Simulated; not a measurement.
**B2 (SMILES B#B) at UCCSD(T)/3-21G**

What is the energy change on altering one bond length of B2 at UCCSD(T)/3-21G? 

Program for the calculation: unnamed code.

45 further runs of the same task are left out: 2 that didn't finish, 43 set aside as unsound or not needed.

**Experimental background.**

Diboron, B₂: measured properties of the free molecule

The values refer to gaseous B₂ in its triplet ground state, X ³Σg⁻, and all are taken from reference works. The bond length is given as 1.59 Å [1] and, for the equilibrium distance, as 1.589 Å [2]; the two agree to within rounding. The rotational constant Bₑ, from electronic spectroscopy, is 1.212 cm⁻¹ [4]. With the mass of ¹¹B it corresponds to the same bond length, so it is best compared with a calculation for ¹¹B₂. The harmonic stretching wavenumber ωₑ is 1051.3 cm⁻¹, also from electronic spectroscopy [4], and appears elsewhere as 1051 cm⁻¹ [3]. Anharmonicity has been removed from it, so its counterpart is a computed harmonic wavenumber, not a computed fundamental.

The bond strength is known much less closely. A bond enthalpy of 290 kJ/mol is given for B₂ → 2 B [5], a rounded textbook figure. Two older values are a dissociation energy of 3.0 ± 0.5 eV [1], which is also about 290 kJ/mol, and a D₀ of 276 ± 21 kJ/mol [6]. The three agree within the stated uncertainties, which are too wide to discriminate between calculations of good quality.

Sources

[1] a printed reference work, on molecular orbitals and bonding in diatomic molecules
[2] a printed reference work, on semiempirical orbital calculations compared with observed diatomic molecules
[3] a printed reference work, on vibrational spectra of diatomic molecules
[4] a printed reference work, on spectroscopic constants of diatomic molecules
[5] a printed reference work, on molecular orbitals of second-row diatomic molecules
[6] a printed reference work, on spatial-energy parameters and molecular dissociation energies

This is context; the session makes no direct comparison.

**1. The structure to begin with**

B2: 2 atoms, total charge 0, spin state triplet. SMILES: `B#B`. Geometry: relaxed at GFN2-xTB.

Bond lengths: B1–B2 1.405 Å.

**2. The energy at UCCSD(T)/3-21G**

job.yaml reads:

```yaml
crystal:
  periodic: [false, false, false]
  atoms:
    - {symbol: B, position_ang: [0.000000, 0.000000, 0.000000]}
    - {symbol: B, position_ang: [0.000000, 0.000000, 1.405120]}
basis:
  gaussian: {orbitals: 3-21G.json}
magnetization: {spin_polarized: true, initial_magnetization: 2}
correlation: {method: ccsd_t, frozen_orbitals: {B: 1}}
accuracy: high
scf: {omitted_lower_state_checks: [cluster_reference, increment]}
```

The basis set 3-21G is read from a file made from the Basis Set Exchange's data (not shown).

Command:

```bash
$ dft run job.yaml --threads 1 --pin off --max-ram 2610MiB --events-out events.jsonl --progress --plain --runs-dir runs
```

What it wrote, shortened:

```text
Warning: RAYON_NUM_THREADS=1 ignored (pool sized by the plan → 1); use --threads N
Functional definition: HF
  name "HF"
[...]
383 factors; integrals over basis functions are off by at most 3.4e-9 eV
[...]
mean field -1329.10858816 eV, -48.8438397129 hartree, gradient 2.9e-8 eV, S^2 2.939424; 19 other end points of the search recorded, 0 dependent functions left out
2 core orbitals not correlated: weight in the atoms' cores, before any rotation towards them, 1.000 or more for the frozen orbitals, at most 0.000 for the correlated occupied ones
reference -1329.10858816 eV, -48.8438397129 hartree; 4, 2 occupied and 12, 14 virtual orbitals, 383 factors
second order -1.28531440 eV of doubles, -0.00000000 eV of singles
cycle   1  -1.60103735 eV  change   -3.2e-1 eV  update   6.5e-2
[...]
cycle  40  -2.10136710 eV  change  -4.0e-11 eV  update  2.8e-10
perturbative correction -0.15320603 eV, -0.0056302177 hartree
Total energy: -1331.36316129 eV, -48.9266937470 hartree
Checks for a lower state left out: cluster_reference, increment
```

It took 0.82 s on 1 thread of Arm Neoverse N1, shared host.

**3. The distorted shape at the same level**

run.yaml reads:

```yaml
crystal:
  periodic: [false, false, false]
  atoms:
    - {symbol: B, position_ang: [0.000000, 0.000000, -0.351280]}
    - {symbol: B, position_ang: [0.000000, 0.000000, 1.405120]}
basis:
  gaussian:
    orbitals: 3-21G.json
magnetization:
  spin_polarized: true
  initial_magnetization: 2
correlation:
  method: ccsd_t
  frozen_orbitals: {B: 1}
accuracy: high
scf:
  omitted_lower_state_checks: [cluster_reference, increment]
```

The basis set 3-21G is read from a file made from the Basis Set Exchange's data (not shown).

Command:

```bash
$ dft run run.yaml --threads 1 --pin off --max-ram 2610MiB --events-out events.jsonl --progress --plain --runs-dir runs
```

What it wrote, shortened:

```text
Warning: RAYON_NUM_THREADS=1 ignored (pool sized by the plan → 1); use --threads N
[... 2 set-up lines as earlier in the session ...]
[...]
385 factors; integrals over basis functions are off by at most 2.8e-9 eV
[...]
mean field -1329.02189137 eV, -48.8406536646 hartree, gradient 1.6e-8 eV, S^2 2.700601; 23 other end points of the search recorded, 0 dependent functions left out
2 core orbitals not correlated: weight in the atoms' cores, before any rotation towards them, 1.000 or more for the frozen orbitals, at most 0.000 for the correlated occupied ones
reference -1329.02189137 eV, -48.8406536646 hartree; 4, 2 occupied and 12, 14 virtual orbitals, 385 factors
second order -1.36736260 eV of doubles, -0.00000000 eV of singles
cycle   1  -1.73767921 eV  change   -3.7e-1 eV  update   8.4e-2
[...]
cycle  56  -2.47479920 eV  change  -2.2e-11 eV  update  9.4e-11
perturbative correction -0.25965172 eV, -0.0095420249 hartree
Total energy: -1331.75634230 eV, -48.9411428825 hartree
Checks for a lower state left out: cluster_reference, increment
```

Wall time 1.1 s (1 thread of Arm Neoverse N1, shared host).

**4. Summary of results**

At UCCSD(T)/3-21G, 2 core orbitals frozen:

| quantity | value |
| --- | --- |
| first shape: total energy | -48.92669 Eh |
| first shape: correlation energy (2 core orbitals frozen) | -82.9 mEh |
| first shape: (T) correction | -5.63 mEh |
| first shape: ⟨S²⟩ of the reference determinant | 2.939 |
| first shape: T1 diagnostic | 0.035 |
| distorted shape: total energy | -48.94114 Eh |
| distorted shape: correlation energy (2 core orbitals frozen) | -100.5 mEh |
| distorted shape: (T) correction | -9.54 mEh |
| distorted shape: ⟨S²⟩ of the reference determinant | 2.701 |
| distorted shape: T1 diagnostic | 0.206 |
| energy change with the B1–B2 bond stretched from 1.405 to 1.756 Å | -0.393 eV |

What this shows: With the B1–B2 bond stretched from 1.405 to 1.756 Å the energy falls by 0.39 eV (37.9 kJ/mol). The first shape isn't relaxed at this level, so the change isn't measured from a minimum. ⟨S²⟩ (first shape) is 2.94 where a pure triplet has 2.00: the reference is spin-contaminated. The triples (first shape) make up 6.8 % of the correlation energy. ⟨S²⟩ (distorted shape) is 2.70 where a pure triplet has 2.00: the reference is spin-contaminated. The T1 diagnostic (distorted shape) of 0.206 is above the customary mark for such species, so a single reference may not serve. The triples (distorted shape) make up 9.5 % of the correlation energy.
